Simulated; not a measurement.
# CaO (Fm-3m): calculation of the elastic constants in Python

Computed with an electronic-structure code through its Python package. Level of theory: DFT PBE, plane waves, PAW.

### Step 1. The system

The structure is cubic, space group Fm-3m (No. 225). The conventional cell has a = 4.813 Å, b = 4.813 Å, c = 4.813 Å, α = 90.00°, β = 90.00°, γ = 90.00°. Ca (site symmetry m-3m) has 6 O at 2.41 Å as nearest neighbours. O (site symmetry m-3m) has 6 Ca at 2.41 Å as nearest neighbours.

cao.extxyz, read by the script:

```xyz
2
Lattice="0.0 2.4065 2.4065 2.4065 0.0 2.4065 2.4065 2.4065 0.0" Properties=species:S:1:pos:R:3 pbc="T T T"
Ca    0.00000000    0.00000000    0.00000000
O     2.40650000    2.40650000    2.40650000
```

### Step 2. The code

The input, cao.py:

```python
# -*- coding: utf-8 -*-
"""Stiffness tensor and moduli of CaO."""

import warnings

import dft as az
import numpy as np

SETTINGS = {
    "filling": "fixed",
    "mesh": (9, 9, 9),
}


def main():
    warnings.simplefilter("ignore", az.DeckWarning)

    cell = az.Crystal.from_extxyz("cao.extxyz")

    setup = cell.calculation().pseudopotentials("paw").occupations(SETTINGS["filling"]).kpoints(*SETTINGS["mesh"])
    done = setup.elastic("relaxed_ion").run(threads=1, pin="off")
    elastic = done.elastic

    print(np.array2string(np.round(elastic.c_gpa, 1) + 0.0, suppress_small=True))
    print("Voigt stress of the unstrained cell (GPa, tension positive):", np.round(elastic.sigma0_gpa, 3) + 0.0)
    print("smallest eigenvalue of C:", round(elastic.stability.min_eigenvalue_gpa, 1), "GPa; stable:", elastic.stability.stable)
    # averaged moduli need a positive definite tensor
    if elastic.stability.min_eigenvalue_gpa > 0:
        m = elastic.moduli
        anisotropy = 5 * m.g_voigt_gpa / m.g_reuss_gpa + m.k_voigt_gpa / m.k_reuss_gpa - 6
        print(f"Voigt K {m.k_voigt_gpa:.1f} G {m.g_voigt_gpa:.1f}; Reuss K {m.k_reuss_gpa:.1f} G {m.g_reuss_gpa:.1f}; universal anisotropy index {anisotropy:.3f}")


if __name__ == "__main__":
    main()
```

### Step 3. The input behind the calls

The package turns the script's settings into the engine's input:

```yaml
crystal:
  lattice:
    - [0.0, 2.4065, 2.4065]
    - [2.4065, 0.0, 2.4065]
    - [2.4065, 2.4065, 0.0]
  atoms:
    - { symbol: Ca, position: [0.0, 0.0, 0.0] }
    - { symbol: O, position: [0.5, 0.5, 0.5] }
kpoints:
  mp_grid:
    grid: [9, 9, 9]
hamiltonian:
  pseudopotentials:
    kind: paw
scf:
  occupations:
    method: fixed
elastic:
  mode: relaxed_ion
```

### Step 4. Launch

On the command line:

```
python cao.py
```

**Question.** How long does this script take on 1 thread of Arm Neoverse V2, shared host, and how much memory does it need?

About 12 s, with a peak of 0.39 GiB.
